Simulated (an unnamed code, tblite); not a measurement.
Experiment: gas-phase ionisation energy of Ni(CO)4 (NiC4O4), 8.90 eV (metal d band, t2). Source: a printed reference work on photoelectron and core-level spectra of metal carbonyls.

Computed vertical ionisation energy of Ni(CO)4 (NiC₄O₄). Charge 0, multiplicity 1. The ion is a doublet. Geometry: PBE-D4/def2-SVP. The unnamed code on 4 threads of AMD EPYC 9R45 on a shared host (xTB through tblite); times are rough and summed over both states.

```xyz
9

Ni   -0.001    0.001   -0.002
C    -0.627   -0.292   -1.682
O    -1.021   -0.484   -2.749
C     0.097    1.787    0.309
O     0.159    2.922    0.510
C     1.650   -0.733    0.163
O     2.701   -1.198    0.273
C    -1.124   -0.760    1.204
O    -1.835   -1.243    1.974
```

The xTB rows come from tblite. HOMO above LUMO, or a gap near zero within one spin, warns that the state may not be the lowest or that an electron is smeared out.

Run but left out: HF/def2-SVP, MP2/def2-SVP, CCSD/def2-SVP, CCSD(T)/def2-SVP (flagged by the program: large difference).

```json
{"level": "GFN1-xTB", "wall time": "–", "ionisation energy (eV)": "15.54", "computed − measured (eV)": "6.64", "remarks": "–"}
{"level": "GFN2-xTB", "wall time": "–", "ionisation energy (eV)": "14.68", "computed − measured (eV)": "5.78", "remarks": "–"}
{"level": "PBE-D4/def2-TZVP", "wall time": "7.2 s", "ionisation energy (eV)": "9.55", "computed − measured (eV)": "0.65", "remarks": "gap within one spin near zero (+1 doublet)"}
{"level": "PBE0-D4/def2-TZVP (with forces)", "wall time": "19 s", "ionisation energy (eV)": "8.96", "computed − measured (eV)": "0.06", "remarks": "restricted SCF unstable in HF (singlet)"}
{"level": "ωB97X-V/def2-TZVP (with forces)", "wall time": "36 s", "ionisation energy (eV)": "8.84", "computed − measured (eV)": "-0.06", "remarks": "restricted SCF unstable in HF (singlet)"}
```

Closest: ωB97X-V/def2-TZVP. Raw xTB energies of ions are shifted by several eV. The computed values are electronic, without zero-point energy.
